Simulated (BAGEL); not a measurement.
# SiH3 (silyl radical) at FCI/3-21G (density fitting with qzvpp-jkfit)

What is the vertical ionisation energy of SiH3 (silyl radical) at FCI/3-21G (density fitting with qzvpp-jkfit)? 

Program for the calculation: BAGEL 1.2.2.

**What is known from experiment.**

The silyl radical is a pyramid of $C_{3v}$ symmetry with three Si–H bonds and an unpaired electron in a silicon orbital of mixed 3s and 3p character; the values below are compiled ones from reference works. The 3p part of that orbital appears in ESR of the radical isolated in krypton, where the $^{29}\mathrm{Si}$ anisotropic coupling constant $B$ has a magnitude of $24$ G [5]. The isotropic $^{1}\mathrm{H}$ coupling of the matrix-trapped radical is $8.1$ G [6]. In krypton the radical rotates, and the observed $g_\perp = 2.005$ and $g_\parallel = 2.007$ [5] are motional averages, not the principal values of a fixed molecule.

The pyramid inverts through a planar form, and its umbrella mode $\nu_2$ ($A_1$) lies at $727.9\ \mathrm{cm^{-1}}$ in the gas [4]. This is an anharmonic interval in a double-well potential, so a harmonic frequency computed at the pyramidal minimum should lie above it.

For the energy of the bonds, the enthalpy of formation of the gas at $298$ K is given as $205.4 \pm 13$ kJ/mol [1] and as $200.4 \pm 2.5$ kJ/mol [2], which agree within their uncertainties. The $\mathrm{H_2Si{-}H}$ dissociation energy is listed as $268$ kJ/mol [3], which is low against the usual value of about $290$ kJ/mol and is doubtful as a benchmark. Adding an electron to the half-filled orbital releases $1.406$ eV, the electron affinity [3].

Sources

[1] a printed reference work, on heats of formation of free radicals
[2] a printed reference work, on enthalpies of formation of free radicals
[3] a printed reference work, on structure and properties of AH3 type molecules
[4] a printed reference work, on vibrational frequencies of pyramidal XH3 molecules
[5] a printed reference work, on ESR of matrix-isolated Group IV hydride radicals
[6] a printed reference work, on EPR hyperfine couplings of small inorganic radicals

This is context; the session makes no direct comparison.

## (1) Starting point

The species is SiH3 (4 atoms), meant as a doublet with charge 0. As SMILES, `[SiH3]`. The coordinates come from a GFN2-xTB relaxation.

Bond lengths: Si1–H2 1.449 Å, Si1–H3 1.449 Å, Si1–H4 1.448 Å. Angles: H2–Si1–H3 115.4°, H2–Si1–H4 115.4°, H3–Si1–H4 115.3°.

## (2) The energy at FCI/3-21G (density fitting with qzvpp-jkfit)

input.json reads:

```json
{ "bagel": [

{
  "title": "molecule",
  "basis": "3-21g",
  "df_basis": "qzvpp-jkfit",
  "angstrom": true,
  "geometry": [
    { "atom": "Si", "xyz": [    0.206560,   -0.018900,   -0.115090 ] },
    { "atom": "H", "xyz": [    0.587110,    0.661780,    1.105640 ] },
    { "atom": "H", "xyz": [   -0.194960,   -1.401590,    0.043390 ] },
    { "atom": "H", "xyz": [   -0.598710,    0.758710,   -1.033940 ] }
  ]
},
{ "title": "hf", "charge": 1 },
{ "title": "fci", "nstate": 1, "ncore": 5, "nspin": 1 }

]}
```

Started as:

```bash
$ BAGEL_NUM_THREADS=1 BAGEL input.json > input.out
```

What it wrote:

```text
* using 1 threads per process

  ===============================================================
  ===============================================================

  *** Geometry ***

  { "atom" : "Si", "xyz" : [      0.390342,     -0.035716,     -0.217489 ] },
  { "atom" : "H", "xyz" : [      1.109477,      1.250583,      2.089357 ] },
  { "atom" : "H", "xyz" : [     -0.368421,     -2.648621,      0.081995 ] },
  { "atom" : "H", "xyz" : [     -1.131398,      1.433754,     -1.953863 ] },

  Number of auxiliary basis functions:      182

  Since a DF basis is specified, we compute 2- and 3-index integrals:
    o Being stored without compression. Storage requirement is 0.001 GB

  Number of basis functions:       19
  Number of electrons      :       17

    * METHOD: MOLECULE                             0.01

  *** RHF ***

  === Nuclear Repulsion ===
    15.9928686370

      * DIIS with orbital gradients will be used.

  === RHF iteration (3-21g) ===
      0       -288.74638872          0.01935967           0.00
      1       -288.78179435          0.00378397           0.00
      2       -288.78254622          0.00057833           0.00
      3       -288.78257195          0.00006858           0.00
      4       -288.78257235          0.00000767           0.00
      5       -288.78257236          0.00000096           0.00
      6       -288.78257236          0.00000009           0.00
      7       -288.78257236          0.00000000           0.00
    * SCF iteration converged.

    * Permanent dipole moment:
           (   -0.368254,     0.033725,     0.205022) a.u.

    * METHOD: HF                                   0.02

  ---------------------------
        FCI calculation
  ---------------------------

  Performs exactly the same way as Knowles & Handy 1984 CPL

  o alpha-beta strings
      length:          1365
  o size of the space
      determinant space:  364364
      spin-adapted space: 182182

  o single displacement lists (alpha)
      length:         44044
  o single displacement lists (beta)
      length:         13104
 Constructing space of all determinants that can formed by removing 1 electron from 4 alpha and 3 beta electrons.

 Space is made up of 4 determinants.
  o forming links

     guess   0:   closed 111...........       open ...1..........

  === FCI iteration ===

      0  0      -289.05696238     6.10e-04      0.22
      1  0      -289.13827282     2.24e-04      0.21
      2  0      -289.14679131     6.72e-05      0.21
      3  0      -289.14747950     1.93e-05      0.21
      4  0      -289.14754027     6.16e-06      0.21
      5  0      -289.14754616     1.95e-06      0.21
      6  0      -289.14754671     5.84e-07      0.21
      7  0      -289.14754676     1.80e-07      0.21
      8  0      -289.14754676     5.62e-08      0.21
      9  0      -289.14754676     1.71e-08      0.21
     10  0      -289.14754676     5.07e-09      0.21
     11  0      -289.14754676     1.73e-09      0.21
     12  0      -289.14754676     6.36e-10      0.20
     13  0      -289.14754676     1.99e-10      0.21
     14  0 *    -289.14754676     5.83e-11      0.19

     * ci vector, state   0, <S^2> = 0.7500
       222a..........    -0.9622899545
       a222..........     0.0614045493
       2a2a....b.....     0.0598549705
       22aa.....b....     0.0598464748
       2b2a....a.....    -0.0510745569
       22ba.....a....    -0.0510653975

    * METHOD: FCI                                  3.24

  ===============================================================
```

Run time: 3.6 s. Hardware: 1 thread of AMD EPYC 9R45 (Zen 5), shared host; peak memory 0.26 GiB.

## (3) The singlet cation at the same level

Changes to input.json since step 2:

```diff
@@ -6,3 +6,3 @@
   "df_basis": "qzvpp-jkfit",
-  "angstrom": true,
+  "angstrom": "true",
   "geometry": [
@@ -15,3 +15,3 @@
 { "title": "hf", "charge": 1 },
-{ "title": "fci", "nstate": 1, "ncore": 5, "nspin": 1 }
+{ "title": "fci", "nstate": 1, "charge": 1, "ncore": 5 }
```

Started as:

```bash
$ BAGEL_NUM_THREADS=1 BAGEL input.json > input.out
```

What it wrote:

```text
* using 1 threads per process

  ===============================================================
  ===============================================================

  *** Geometry ***

  { "atom" : "Si", "xyz" : [      0.390342,     -0.035716,     -0.217489 ] },
  { "atom" : "H", "xyz" : [      1.109477,      1.250583,      2.089357 ] },
  { "atom" : "H", "xyz" : [     -0.368421,     -2.648621,      0.081995 ] },
  { "atom" : "H", "xyz" : [     -1.131398,      1.433754,     -1.953863 ] },

  Number of auxiliary basis functions:      182

  Since a DF basis is specified, we compute 2- and 3-index integrals:
    o Being stored without compression. Storage requirement is 0.001 GB

  Number of basis functions:       19
  Number of electrons      :       17

    * METHOD: MOLECULE                             0.01

  *** RHF ***

  === Nuclear Repulsion ===
    15.9928686370

      * DIIS with orbital gradients will be used.

  === RHF iteration (3-21g) ===
      0       -288.74638872          0.01935967           0.00
      1       -288.78179435          0.00378397           0.00
      2       -288.78254622          0.00057833           0.00
      3       -288.78257195          0.00006858           0.00
      4       -288.78257235          0.00000767           0.00
      5       -288.78257236          0.00000096           0.00
      6       -288.78257236          0.00000009           0.00
      7       -288.78257236          0.00000000           0.00
    * SCF iteration converged.

    * Permanent dipole moment:
           (   -0.368254,     0.033725,     0.205022) a.u.

    * METHOD: HF                                   0.02

  ---------------------------
        FCI calculation
  ---------------------------

  Performs exactly the same way as Knowles & Handy 1984 CPL

  o alpha-beta strings
      length:           728
  o size of the space
      determinant space:  132496
      spin-adapted space: 41405

  o single displacement lists (alpha)
      length:         13104
  o single displacement lists (beta)
      length:         13104
 Constructing space of all determinants that can formed by removing 1 electron from 3 alpha and 3 beta electrons.

 Space is made up of 4 determinants.
  o forming links

     guess   0:   closed 111...........       open ..............

  === FCI iteration ===

      0  0      -288.78257236     9.17e-04      0.06
      1  0      -288.84635110     2.69e-04      0.06
      2  0      -288.85062440     8.10e-05      0.05
      3  0      -288.85098621     2.30e-05      0.06
      4  0      -288.85101401     6.30e-06      0.06
      5  0      -288.85101608     1.90e-06      0.06
      6  0      -288.85101627     5.61e-07      0.06
      7  0      -288.85101628     1.66e-07      0.06
      8  0      -288.85101629     4.79e-08      0.06
      9  0      -288.85101629     1.38e-08      0.06
     10  0      -288.85101629     3.76e-09      0.06
     11  0      -288.85101629     1.01e-09      0.06
     12  0      -288.85101629     3.28e-10      0.06
     13  0      -288.85101629     1.37e-10      0.06
     14  0 *    -288.85101629     6.23e-11      0.05

     * ci vector, state   0, <S^2> = -0.0000
       222...........     0.9747663015
       .222..........    -0.0526795960

    * METHOD: FCI                                  0.91

  ===============================================================
```

Run time: 1.1 s. Hardware: 1 thread of AMD EPYC 9R45 (Zen 5), shared host; peak memory 0.11 GiB.

## (4) Summary of results

Level: FCI/3-21G (density fitting with qzvpp-jkfit), 5 core orbitals frozen.

| quantity | value |
| --- | --- |
| doublet SiH3: total energy | -289.14755 Eh |
| singlet cation: total energy | -288.85102 Eh |
| vertical ionisation energy (to the singlet cation) | 8.069 eV |

In words: Removing an electron at fixed nuclei costs 8.07 eV (186 kcal/mol). 
